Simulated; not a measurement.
# SiC (6H silicon carbide): the structure under pressure, part 4 of 4

The task, for SiC (6H silicon carbide): follow the structure under pressure.

DFT LDA, scalar-relativistic, plane waves, PAW.

### Step 5. Relaxing cell and atoms: 60 GPa

It takes the final geometry of step 4.

The input, input.yaml:

```yaml
crystal:
  lattice:
    - [2.9257358824, 0.0, 0.0]
    - [-1.4628679412, 2.5337615989, 0.0]
    - [0.0, 0.0, 14.3464874286]
  atoms:
    - { symbol: Si, position: [0.0, 0.0, 1.99502e-05] }
    - { symbol: C, position: [0.0, 0.0, 0.1253076519] }
    - { symbol: Si, position: [0.3333333333, 0.6666666667, 0.1666299239] }
    - { symbol: C, position: [0.3333333333, 0.6666666667, 0.2916745643] }
    - { symbol: Si, position: [0.6666666667, 0.3333333333, 0.3331589132] }
    - { symbol: C, position: [0.6666666667, 0.3333333333, 0.4582089965] }
    - { symbol: Si, position: [0.0, 0.0, 0.5000199502] }
    - { symbol: C, position: [0.0, 0.0, 0.6253076519] }
    - { symbol: Si, position: [0.6666666667, 0.3333333333, 0.6666299239] }
    - { symbol: C, position: [0.6666666667, 0.3333333333, 0.7916745643] }
    - { symbol: Si, position: [0.3333333333, 0.6666666667, 0.8331589132] }
    - { symbol: C, position: [0.3333333333, 0.6666666667, 0.9582089965] }
scf:
  occupations: { method: fixed }
output:
  forces: true
  stress: true
  eigenvalues: true
  write_density: true
  write_potential: true
  elf: true
  volumetric_format: npy
hamiltonian:
  xc: lda
kpoints:
  mp_grid: { grid: [8, 8, 2] }
basis:
  ecutwfc: 600
relax:
  f_tol: 0.002
  max_steps: 60
  cell: { stress_tol: 0.05, p_target: 60.0 }
```

Launch:

```sh
> dft run input.yaml --threads 4 --pin off --max-ram 9216MiB --backend cpu --events-out ev --progress --plain --runs-dir out
```

Output:

```text
Warning: RAYON_NUM_THREADS=4 ignored (pool sized by the plan → 4); use --threads N
Engine: dft, x86_64-unknown-linux-gnu
Pseudopotentials: kind: paw
Pseudopotential: Si, paw, valence charge 4, recommended cutoff 420 eV (normal), Si.paw
Pseudopotential: C, paw, valence charge 4, recommended cutoff 420 eV (normal), C.paw
Functional definition: SPW92
  exchange = slater_x
  correlation = pw_c
Crystal: 12 atoms, lattice volume = 106.352 Å³
Basis set: ecut = 600 eV, 3555 PW (Γ)
Bands: 36, of which v1, the nominal top of the filled ones, is band 24 counted from 1 (23 counted from 0)
Symmetry: 12 space group operations
Space group: P63mc (ITA 186), of the structure as read, at distance tolerance 4.7e-5 Å
k-points: 20 of 128
Non-local potential: Si, projectors of the file, l = 0: 2, l = 1: 2, l = 2: 2
Non-local potential: C, projectors of the file, l = 0: 2, l = 1: 2, l = 2: 1
PAW form: soft (Blöchl's): semilocal exchange-correlation on the pseudo side does not see the compensation charge
PAW frozen core: Si, regenerated for the run's functional, and the local potential with it (the file was generated under x = pbe(κ = 0.804, μ = 0.2195149727645171), c = pbe(β = 0.06672455060314922))
PAW frozen core: C, regenerated for the run's functional, and the local potential with it (the file was generated under x = pbe(κ = 0.804, μ = 0.2195149727645171), c = pbe(β = 0.06672455060314922))
PAW one-centre angular grid: Si, 110 points (default); XC on 64 Gauss nodes
PAW one-centre angular grid: C, 110 points (default); XC on 64 Gauss nodes
Initial density: superposition of atomic densities (neutral atoms: chi_scale 0, normalization atom), corrected by the library's trained network
Initial wavefunctions: pseudopotential atomic-orbital guess
Functional: x = slater, c = lda
SCF iter   1: F=—  HF=-5111.540894 eV  |F-HF|=—  |Δ(HF+E_count)|=         —  Δρ=7.47e-3  dr2=4.29e-2  ethr=1.77e-3  ⟨swp⟩=5.0  Hψ=2993  notcnv=0  defer=195
preconditioner: auto → none  [insulator: Δε(μ)=1.904 eV  Ē_g=12.988 eV  n_scr=10 (ndim 8)  ℏωp=24.9 eV  f_vac=0.000  ε∞_Penn≈4.7]
SCF iter   2: F=—  HF=-5111.527389 eV  |F-HF|=—  |Δ(HF+E_count)|=   1.35e-2  Δρ=3.37e-3  dr2=5.76e-3  ethr=8.94e-5  ⟨swp⟩=2.6  Hψ=1315  notcnv=0  defer=200
SCF iter   3: F=—  HF=-5111.526387 eV  |F-HF|=—  |Δ(HF+E_count)|=   1.00e-3  Δρ=1.49e-3  dr2=2.63e-3  ethr=1.20e-5  ⟨swp⟩=2.8  Hψ=980  notcnv=0  defer=200
SCF iter   4: F=—  HF=-5111.525927 eV  |F-HF|=—  |Δ(HF+E_count)|=   4.60e-4  Δρ=5.88e-4  dr2=8.14e-4  ethr=5.48e-6  ⟨swp⟩=2.8  Hψ=999  notcnv=0  defer=200
SCF iter   5: F=—  HF=-5111.525737 eV  |F-HF|=—  |Δ(HF+E_count)|=   1.90e-4  Δρ=1.11e-4  dr2=1.65e-5  ethr=1.70e-6  ⟨swp⟩=2.0  Hψ=839  notcnv=0  defer=198
SCF iter   6: F=—  HF=-5111.525748 eV  |F-HF|=—  |Δ(HF+E_count)|=   1.10e-5  Δρ=1.98e-5  dr2=9.62e-7  ethr=3.44e-8  ⟨swp⟩=2.1  Hψ=1009  notcnv=0  defer=162
SCF iter   7: F=—  HF=-5111.525748 eV  |F-HF|=—  |Δ(HF+E_count)|=   1.64e-7  Δρ=8.71e-6  dr2=1.63e-7  ethr=2.00e-9  ⟨swp⟩=2.0  Hψ=939  notcnv=0  defer=162
SCF iter   8: F=-5111.525748 eV  HF=-5111.525748 eV  |F-HF|=1.13e-9  |Δ(HF+E_count)|=   3.40e-8  Δρ=4.13e-6  dr2=8.03e-9  ethr=2.08e-10  ⟨swp⟩=18.5  Hψ=6157  notcnv=0
SCF 1 converged in 8 iterations: F = -5111.525748 eV  dr2 = 8.03e-9
relax step   1: F+E_penalty+E_count = -5111.52574770 eV  Δ(F+E_penalty+E_count) = +0.000e0 eV  max|allowed force component| = 4.189e-4 eV/Å  Δτ_max = 0.0000 Å  P = +40.000 GPa  Ω = 106.352 Å³  (8 SCF iters, dr2 threshold 1.00e-7 eV, accepted)
Crystal: 12 atoms, lattice volume = 102.987 Å³
Basis set: ecut = 600 eV, 3411 PW (Γ)
Initial density: handed on by an earlier stage of this run
Initial wavefunctions: those handed on with the density
iter 1 solved again at ethr=2.46e-4 eV; its pass at ethr=3.10e-3 eV (dr2=1.18e-1 eV) is discarded
SCF iter   1: F=—  HF=-5110.598383 eV  |F-HF|=—  |Δ(HF+E_count)|=         —  Δρ=1.02e-2  dr2=1.19e-1  ethr=2.46e-4  ⟨swp⟩=1.0  Hψ=2684  notcnv=0  defer=184
preconditioner: auto → none  [insulator: Δε(μ)=2.046 eV  Ē_g=13.281 eV  n_scr=10 (ndim 8)  ℏωp=25.4 eV  f_vac=0.000  ε∞_Penn≈4.6]
SCF iter   2: F=—  HF=-5110.557709 eV  |F-HF|=—  |Δ(HF+E_count)|=   4.07e-2  Δρ=1.95e-3  dr2=2.71e-3  ethr=2.46e-4  ⟨swp⟩=2.0  Hψ=1097  notcnv=0  defer=200
SCF iter   3: F=—  HF=-5110.556588 eV  |F-HF|=—  |Δ(HF+E_count)|=   1.12e-3  Δρ=6.10e-4  dr2=2.85e-4  ethr=5.64e-6  ⟨swp⟩=2.0  Hψ=1034  notcnv=0  defer=200
SCF iter   4: F=—  HF=-5110.556472 eV  |F-HF|=—  |Δ(HF+E_count)|=   1.16e-4  Δρ=1.60e-4  dr2=1.03e-4  ethr=5.94e-7  ⟨swp⟩=2.4  Hψ=985  notcnv=0  defer=167
SCF iter   5: F=—  HF=-5110.556448 eV  |F-HF|=—  |Δ(HF+E_count)|=   2.40e-5  Δρ=5.76e-5  dr2=2.38e-6  ethr=2.14e-7  ⟨swp⟩=2.0  Hψ=866  notcnv=0  defer=157
SCF iter   6: F=-5110.556448 eV  HF=-5110.556448 eV  |F-HF|=1.41e-9  |Δ(HF+E_count)|=   3.00e-7  Δρ=7.27e-6  dr2=2.89e-8  ethr=2.50e-9  ⟨swp⟩=18.5  Hψ=6884  notcnv=0
SCF 2 converged in 6 iterations: F = -5110.556448 eV  dr2 = 2.89e-8
relax step   2: F+E_penalty+E_count = -5110.55644796 eV  Δ(F+E_penalty+E_count) = +9.693e-1 eV  max|allowed force component| = 1.032e-2 eV/Å  Δτ_max = 0.0001 Å  P = +52.634 GPa  Ω = 102.987 Å³  energy of the carried Pulay correction = +5.278e-4 eV  (6 SCF iters, dr2 threshold 1.20e-6 eV, accepted)
Crystal: 12 atoms, lattice volume = 101.121 Å³
Basis set: ecut = 600 eV, 3333 PW (Γ)
iter 1 solved again at ethr=8.53e-5 eV; its pass at ethr=3.10e-3 eV (dr2=4.09e-2 eV) is discarded
SCF iter   1: F=—  HF=-5109.913261 eV  |F-HF|=—  |Δ(HF+E_count)|=         —  Δρ=5.92e-3  dr2=3.92e-2  ethr=8.53e-5  ⟨swp⟩=1.0  Hψ=2284  notcnv=0  defer=196
preconditioner: auto → none  [insulator: Δε(μ)=1.994 eV  Ē_g=13.392 eV  n_scr=10 (ndim 8)  ℏωp=25.6 eV  f_vac=0.000  ε∞_Penn≈4.6]
SCF iter   2: F=—  HF=-5109.899501 eV  |F-HF|=—  |Δ(HF+E_count)|=   1.38e-2  Δρ=1.06e-3  dr2=7.50e-4  ethr=8.16e-5  ⟨swp⟩=2.0  Hψ=1101  notcnv=0  defer=200
SCF iter   3: F=—  HF=-5109.899205 eV  |F-HF|=—  |Δ(HF+E_count)|=   2.96e-4  Δρ=3.50e-4  dr2=8.95e-5  ethr=1.56e-6  ⟨swp⟩=2.0  Hψ=956  notcnv=0  defer=200
SCF iter   4: F=—  HF=-5109.899169 eV  |F-HF|=—  |Δ(HF+E_count)|=   3.52e-5  Δρ=1.17e-4  dr2=5.90e-5  ethr=1.87e-7  ⟨swp⟩=2.4  Hψ=1020  notcnv=0  defer=200
SCF iter   5: F=-5109.899155 eV  HF=-5109.899155 eV  |F-HF|=1.30e-7  |Δ(HF+E_count)|=   1.40e-5  Δρ=3.43e-5  dr2=6.20e-7  ethr=2.50e-9  ⟨swp⟩=17.9  Hψ=7395  notcnv=0
SCF 3 converged in 5 iterations: F = -5109.899155 eV  dr2 = 6.20e-7
relax step   3: F+E_penalty+E_count = -5109.89915530 eV  Δ(F+E_penalty+E_count) = +6.573e-1 eV  max|allowed force component| = 6.911e-3 eV/Å  Δτ_max = 0.0003 Å  P = +60.427 GPa  Ω = 101.121 Å³  energy of the carried Pulay correction = +8.329e-4 eV  (5 SCF iters, dr2 threshold 1.20e-6 eV, accepted)
Crystal: 12 atoms, lattice volume = 101.222 Å³
Basis set: ecut = 600 eV, 3357 PW (Γ)
iter 1 solved again at ethr=2.56e-7 eV; its pass at ethr=3.10e-3 eV (dr2=1.23e-4 eV) is discarded
SCF iter   1: F=—  HF=-5109.936934 eV  |F-HF|=—  |Δ(HF+E_count)|=         —  Δρ=3.31e-4  dr2=1.18e-4  ethr=2.56e-7  ⟨swp⟩=1.0  Hψ=2240  notcnv=0  defer=136
preconditioner: auto → none  [insulator: Δε(μ)=1.927 eV  Ē_g=13.347 eV  n_scr=10 (ndim 8)  ℏωp=25.6 eV  f_vac=0.000  ε∞_Penn≈4.7]
SCF iter   2: F=—  HF=-5109.936892 eV  |F-HF|=—  |Δ(HF+E_count)|=   4.18e-5  Δρ=5.53e-5  dr2=2.35e-6  ethr=2.47e-7  ⟨swp⟩=2.0  Hψ=1064  notcnv=0  defer=136
SCF iter   3: F=-5109.936891 eV  HF=-5109.936891 eV  |F-HF|=2.07e-7  |Δ(HF+E_count)|=   9.56e-7  Δρ=1.71e-5  dr2=2.67e-7  ethr=1.00e-9  ⟨swp⟩=14.2  Hψ=6181  notcnv=0
SCF 4 converged in 3 iterations: F = -5109.936891 eV  dr2 = 2.67e-7
relax step   4: F+E_penalty+E_count = -5109.93689129 eV  Δ(F+E_penalty+E_count) = -3.774e-2 eV  max|allowed force component| = 3.482e-3 eV/Å  Δτ_max = 0.0001 Å  P = +59.993 GPa  Ω = 101.222 Å³  energy of the carried Pulay correction = +8.163e-4 eV  (3 SCF iters, dr2 threshold 4.82e-7 eV, accepted)
Crystal: 12 atoms, lattice volume = 101.220 Å³
iter 1 solved again at ethr=1.45e-9 eV; its pass at ethr=3.10e-3 eV (dr2=6.95e-7 eV) is discarded
SCF iter   1: F=—  HF=-5109.936299 eV  |F-HF|=—  |Δ(HF+E_count)|=         —  Δρ=2.68e-5  dr2=6.97e-7  ethr=1.45e-9  ⟨swp⟩=2.3  Hψ=2494  notcnv=0
preconditioner: auto → none  [insulator: Δε(μ)=1.931 eV  Ē_g=13.349 eV  n_scr=10 (ndim 8)  ℏωp=25.6 eV  f_vac=0.000  ε∞_Penn≈4.7]
SCF iter   2: F=—  HF=-5109.936299 eV  |F-HF|=—  |Δ(HF+E_count)|=   2.28e-7  Δρ=1.04e-5  dr2=2.31e-7  ethr=1.45e-9  ⟨swp⟩=2.0  Hψ=914  notcnv=0
SCF iter   3: F=—  HF=-5109.936299 eV  |F-HF|=—  |Δ(HF+E_count)|=   4.30e-8  Δρ=6.17e-6  dr2=9.63e-8  ethr=4.82e-10  ⟨swp⟩=2.2  Hψ=964  notcnv=0
SCF iter   4: F=—  HF=-5109.936299 eV  |F-HF|=—  |Δ(HF+E_count)|=   2.56e-8  Δρ=1.53e-6  dr2=1.06e-9  ethr=2.01e-10  ⟨swp⟩=2.0  Hψ=875  notcnv=0
SCF iter   5: F=-5109.936299 eV  HF=-5109.936299 eV  |F-HF|=1.19e-10  |Δ(HF+E_count)|=  5.71e-10  Δρ=3.99e-7  dr2=1.59e-10  ethr=1.58e-12  ⟨swp⟩=9.8  Hψ=4529  notcnv=0
SCF 5 converged in 5 iterations: F = -5109.936299 eV  dr2 = 1.59e-10
relax step   5: F+E_penalty+E_count = -5109.93629881 eV  Δ(F+E_penalty+E_count) = +5.925e-4 eV  max|allowed force component| = 6.183e-4 eV/Å  Δτ_max = 0.0001 Å  P = +59.999 GPa  Ω = 101.220 Å³  energy of the carried Pulay correction = +8.165e-4 eV  (5 SCF iters, dr2 threshold 7.58e-10 eV, accepted)
Initial wavefunctions: pseudopotential atomic-orbital guess (no wavefunctions were taken with the density)
iter 1 solved again at ethr=5.63e-8 eV; its pass at ethr=3.10e-3 eV (dr2=2.70e-5 eV) is discarded
SCF iter   1: F=—  HF=-5109.935451 eV  |F-HF|=—  |Δ(HF+E_count)|=         —  Δρ=5.63e-5  dr2=2.38e-7  ethr=5.63e-8  ⟨swp⟩=3.9  Hψ=4895  notcnv=0  defer=200
preconditioner: auto → none  [insulator: Δε(μ)=1.931 eV  Ē_g=13.389 eV  n_scr=10 (ndim 8)  ℏωp=25.6 eV  f_vac=0.000  ε∞_Penn≈4.6]
SCF iter   2: F=—  HF=-5109.935404 eV  |F-HF|=—  |Δ(HF+E_count)|=   4.70e-5  Δρ=2.83e-5  dr2=6.02e-8  ethr=4.95e-10  ⟨swp⟩=2.2  Hψ=921  notcnv=0  defer=192
SCF iter   3: F=—  HF=-5109.935404 eV  |F-HF|=—  |Δ(HF+E_count)|=   1.42e-7  Δρ=2.77e-6  dr2=1.31e-8  ethr=1.25e-10  ⟨swp⟩=2.9  Hψ=1143  notcnv=0  defer=192
SCF iter   4: F=—  HF=-5109.935404 eV  |F-HF|=—  |Δ(HF+E_count)|=   3.50e-9  Δρ=5.26e-7  dr2=7.75e-10  ethr=2.73e-11  ⟨swp⟩=2.2  Hψ=955  notcnv=0  defer=192
SCF iter   5: F=-5109.935404 eV  HF=-5109.935404 eV  |F-HF|=1.64e-11  |Δ(HF+E_count)|=  1.97e-10  Δρ=2.29e-7  dr2=2.83e-11  ethr=1.00e-12  ⟨swp⟩=16.9  Hψ=5476  notcnv=0
SCF 6 converged in 5 iterations: F = -5109.935404 eV  dr2 = 2.83e-11
relax step   6: F+E_penalty+E_count = -5109.93540449 eV  Δ(F+E_penalty+E_count) = +8.943e-4 eV  max|allowed force component| = 6.202e-4 eV/Å  Δτ_max = 0.0000 Å  P = +60.002 GPa  Ω = 101.220 Å³  stress off target by 2.75e-3 GPa  SCF on the basis re-selected at this cell (its energy is not comparable with the rows above)  (5 SCF iters)
basis re-selected at this cell: Δ(F+E_penalty+E_count) = +8.943e-4 eV, ΔP = +0.004 GPa vs the last step (what re-selecting the basis moved, of the pressure what is left beyond the Pulay correction that the steps carried, after the strain that the cell walked since its last selection, with what the two solves' SCF thresholds leave and, on support functions, any second-order correction that the steps lacked; it is no measure of the basis error at this ecutwfc). This SCF's stress stands 2.75e-3 GPa from its target on what of the cell is left free (relax.cell.stress_tol is 5.00e-2 GPa) and its largest allowed force component is 6.20e-4 eV/Å (relax.f_tol is 2.00e-3 eV/Å): within both
SCF converged after 5 iterations
Free energy (F): -5109.935404 eV
Harris-Foulkes:  -5109.935404 eV  (|F-HF|=1.64e-11)
Internal energy: -5109.935404 eV  (E = F + TS)
E sigma→0 (E₀):  -5109.935404 eV
Fermi energy:    12.051670 eV
--- Per-component energies (eV) ---
  E_band       = 268.285429
  E_kinetic    = 886.719671
  E_local      = -566.827873  (includes V_loc(G=0)·N_el)
  E_nonlocal   = 344.461938
  E_hartree    = 180.328881
  E_xc         = -652.225520
  E_vxc        = -686.495009  (∫ρ·V_xc dr)
  E_paw        = -3475.107370  (= ΣΔE_a)
  E_vpaw       = -70.231025  (= ΣTr[D̂ρ^β])
  E_aug_tail   = 0.000021  (compensation charges beyond the density's cutoff)
  E_ewald      = -1828.168132
  E_core_change = 0.882979  (= ΣΔE_core)
  E_smearing   = -0.000000  (= −TS)
  E_closure    = 0.000000  (closes the sum)
  Σ components = -5109.935404   (vs F -5109.935404, Δ=0.00e0)
--- Forces (eV/Å), atoms counted from 1 ---
  atom   1  Si     0.00000000     0.00000000     0.00027234
  atom   2  C      0.00000000    -0.00000000    -0.00061989
  atom   3  Si     0.00000000    -0.00000000     0.00011592
  atom   4  C      0.00000000     0.00000000     0.00028170
  atom   5  Si    -0.00000000    -0.00000000    -0.00015189
  atom   6  C     -0.00000000     0.00000000     0.00010389
  atom   7  Si     0.00000000    -0.00000000     0.00027234
  atom   8  C      0.00000000     0.00000000    -0.00061989
  atom   9  Si     0.00000000     0.00000000     0.00011592
  atom  10  C     -0.00000000    -0.00000000     0.00028170
  atom  11  Si    -0.00000000     0.00000000    -0.00015189
  atom  12  C     -0.00000000    -0.00000000     0.00010389
  max |Σ_I F_I| component: 4.13e-6 eV/Å
--- Stress (GPa, compression-positive) ---
       60.002030       0.000000      -0.000000
       -0.000000      60.002030      -0.000000
       -0.000000      -0.000000      60.002752
  P = ⅓ Tr σ = 60.0023 GPa (600.023 kbar)
--- Band table (eV; the first three rows and the last of 20) ---
  k-point 0: bands = ["-5.0097", "-4.3995", "-4.3513", "-2.5636", "-2.5337", "-0.5548", "2.2334", "5.1656", "5.2067", "9.4901", "9.5239", "10.8513", "10.8513", "11.0391", "11.0391", "11.1761", "11.1761", "11.6544", "11.6544", "11.7420", "11.7420", "12.0255", "12.0517", "12.0517", "19.0520", "19.1825", "19.6754", "19.9748", "19.9748", "20.1163", "20.3109", "20.3109", "20.4464", "20.6594", "20.6594", "20.6650"]
  k-point 1: bands = ["-4.8505", "-4.8505", "-3.5974", "-3.5974", "-1.3345", "-1.3345", "3.2574", "3.2574", "7.3546", "7.3546", "10.9127", "10.9127", "10.9127", "10.9127", "11.2795", "11.2795", "11.3913", "11.3913", "11.3913", "11.3913", "11.9533", "11.9533", "11.9533", "11.9533", "19.1064", "19.1064", "19.8629", "19.8629", "20.0860", "20.0860", "20.0860", "20.0860", "20.6553", "20.6553", "20.8027", "20.8027"]
  k-point 2: bands = ["-4.6922", "-4.0861", "-4.0368", "-2.2640", "-2.2335", "-0.2898", "2.5397", "5.3858", "5.4300", "9.2460", "9.3654", "9.3882", "9.8245", "9.8965", "10.2740", "10.5875", "10.6686", "10.6866", "10.7756", "11.1723", "11.4291", "11.4818", "11.8554", "11.9580", "18.0965", "18.5523", "18.7242", "19.4060", "19.9091", "20.2715", "20.5328", "20.7771", "20.8445", "20.8753", "21.0605", "21.0882"]
  k-point 19: bands = ["0.1088", "0.1088", "0.5306", "0.5306", "1.0159", "1.0159", "3.4230", "3.4230", "4.2469", "4.2469", "4.6967", "4.6967", "5.6485", "5.6485", "6.1004", "6.1004", "7.2651", "7.2651", "8.3198", "8.3198", "9.0556", "9.0556", "9.8834", "9.8834", "15.7276", "15.7276", "16.6097", "16.6097", "18.5581", "18.5581", "19.9081", "19.9081", "21.4142", "21.4142", "22.3380", "22.3380"]
--- Relaxed structure (5 steps of the walk, 5 accepted, 1 SCFs on fresh bases) ---
  F+E_penalty+E_count = -5109.93540449 eV   max|allowed force component| = 6.202e-4 eV/Å   (the final SCF, on the basis selected at the relaxed cell)
  cell:  # Å, volume = 101.2203 Å³
    - [2.878198885724173, 1.7592222738959783e-18, -1.110018534216829e-33]
    - [-1.4390994428620865, 2.4925933521811983, -6.809533391387372e-34]
    - [-7.775756540686028e-34, -7.775756540686028e-34, 14.108971599073714]
  atoms:
    - { symbol: Si, position: [-1.54605026171253e-33, -1.2656243530473069e-33, 3.9443026882417836e-5] }
    - { symbol: C, position: [6.098413814995537e-33, 2.9149641832547214e-33, 0.12531747521675568] }
    - { symbol: Si, position: [0.33333333333333326, 0.6666666666666665, 0.16659825548773374] }
    - { symbol: C, position: [0.33333333333333326, 0.6666666666666665, 0.291673438362581] }
    - { symbol: Si, position: [0.6666666666666666, 0.33333333333333326, 0.3331446785473202] }
    - { symbol: C, position: [0.6666666666666666, 0.33333333333333326, 0.45822670935872717] }
    - { symbol: Si, position: [3.728798969338877e-33, 1.6481191722541068e-33, 0.5000394430268824] }
    - { symbol: C, position: [-5.778118656363319e-33, -2.817905380588998e-33, 0.6253174752167558] }
    - { symbol: Si, position: [0.6666666666666666, 0.33333333333333326, 0.6665982554877338] }
    - { symbol: C, position: [0.6666666666666666, 0.33333333333333326, 0.7916734383625809] }
    - { symbol: Si, position: [0.33333333333333326, 0.6666666666666665, 0.8331446785473202] }
    - { symbol: C, position: [0.33333333333333326, 0.6666666666666665, 0.9582267093587271] }
```

Wall time 14 s (4 threads of Intel Xeon Platinum 8375C at 2.90GHz (Ice Lake), shared host); peak memory 0.57 GiB.

The steps of the relaxation:

```
step  E - E(step 1) (eV/cell)  largest force component (eV/Å)  pressure (GPa)  volume (Å³)
   1                   0.0000                          0.0004           40.00       106.35
   2                   0.9693                          0.0103           52.63       102.99
   3                   1.6266                          0.0069           60.43       101.12
   4                   1.5889                          0.0035           59.99       101.22
   5                   1.5894                          0.0006           60.00       101.22
   6                   1.5903                          0.0006           60.00       101.22
```

Step 1 is the start. Step 6 repeats the geometry before it on a plane-wave basis chosen anew for that cell, so its energy need not be comparable with the rows above.

«Before» is this run's own start.

|  | before | after | change |
| --- | --- | --- | --- |
| a (Å) | 2.926 | 2.878 | -1.6 % |
| b (Å) | 2.926 | 2.878 | -1.6 % |
| c (Å) | 14.346 | 14.109 | -1.7 % |
| volume (Å³/atom) | 8.86 | 8.44 | -4.8 % |
| shortest distance (Å) | 1.790 | 1.761 | -1.6 % |
| space group (0.01 Å) | P6_3mc | P6_3mc | same |

Forces and stress were held to the start's 12 operations: a distortion of lower symmetry was not tested.

Density in a lattice plane of the grid's cell (edges 2.88 and 14.11 Å, at 0.000 of the third edge), which holds Si and C.

Ten even steps from ' ' (0.06 e/Å³) to '@' (1.95 e/Å³):
```
....::::::..
    ......  
    ..::..  
    --++--  
    ..::..  
............
@@##--..--##
@@**..  ..**
--::      ::
  ..::::::..
....::::::..
    ......  
    ..::..  
    --++--  
    ..::..  
............
%%##--..--##
@@**..  ..**
--::      ::
  ..::::::..
```
Columns run along the first of these edges and rows up along the second, over one cell in 6 and 20 even steps from the bottom left corner. Atoms in the plane (fractional): Si at (1.00, 0.00), C at (0.00, 0.13), Si at (0.00, 0.50), C at (1.00, 0.63).

ELF in the same plane.

Values, 12 rows by 6 columns:
```
0.16 0.28 0.47 0.53 0.47 0.28
0.08 0.28 0.75 0.86 0.75 0.28
0.03 0.10 0.47 0.68 0.47 0.10
0.62 0.79 0.74 0.31 0.74 0.79
0.82 0.79 0.47 0.13 0.47 0.79
0.38 0.27 0.74 0.69 0.74 0.27
0.16 0.28 0.47 0.53 0.47 0.28
0.08 0.28 0.74 0.86 0.74 0.28
0.02 0.10 0.47 0.68 0.47 0.10
0.62 0.80 0.75 0.30 0.75 0.80
0.85 0.80 0.47 0.13 0.47 0.80
0.46 0.27 0.76 0.70 0.75 0.27
```
Columns run along the first of these edges and rows up along the second, over one cell in 6 and 12 even steps from the bottom left corner. Atoms in the plane (fractional): Si at (1.00, 0.00), C at (0.00, 0.13), Si at (0.00, 0.50), C at (1.00, 0.63).

Both are smooth fields of the valence electrons: close to the nuclei they are not physical.

The highest ELF values outside the cores: 0.93 on the Si–C line, 0.9 Å from Si.

### Step 6. Summary of results

What follows sums up all 4 parts.

```
step  volume (Å³/atom)  pressure (GPa)  energy above the lowest (meV/atom)  gap on the mesh (eV)  time
   2             10.14             0.0                                 0.0                  1.98  19 s
   3              9.41            20.0                                43.0                  1.96  14 s
   4              8.86            40.0                               143.1                  1.94  13 s
   5              8.44            60.0                               275.6                  1.93  14 s
```

```
            quantity                                                                        value
relaxed cell, step 2  a = 3.059 Å, b = 3.059 Å, c = 15.010 Å, α = 90.00°, β = 90.00°, γ = 120.00°
```

What this shows: From 20 to 60 GPa the volume falls by 10.3 %, and the gap on the mesh goes from 1.96 eV to 1.93 eV. The space group stays P6_3mc, which the runs' symmetry holds. Against the measured lattice constant a of SiC, 3.0806 Å (300 K; a printed reference work, textbook), the calculated 3.059 Å is off by -0.7 %. A measured lattice constant c of SiC is 15.1173 Å (300 K; a printed reference work, textbook); the calculated 15.010 Å misses it by -0.7 %. That is the cell relaxed with LDA, without thermal expansion or zero-point motion.

The gaps are Kohn-Sham values of a semilocal functional, not quasiparticle or optical gaps. Such gaps usually fall short of the measured ones.
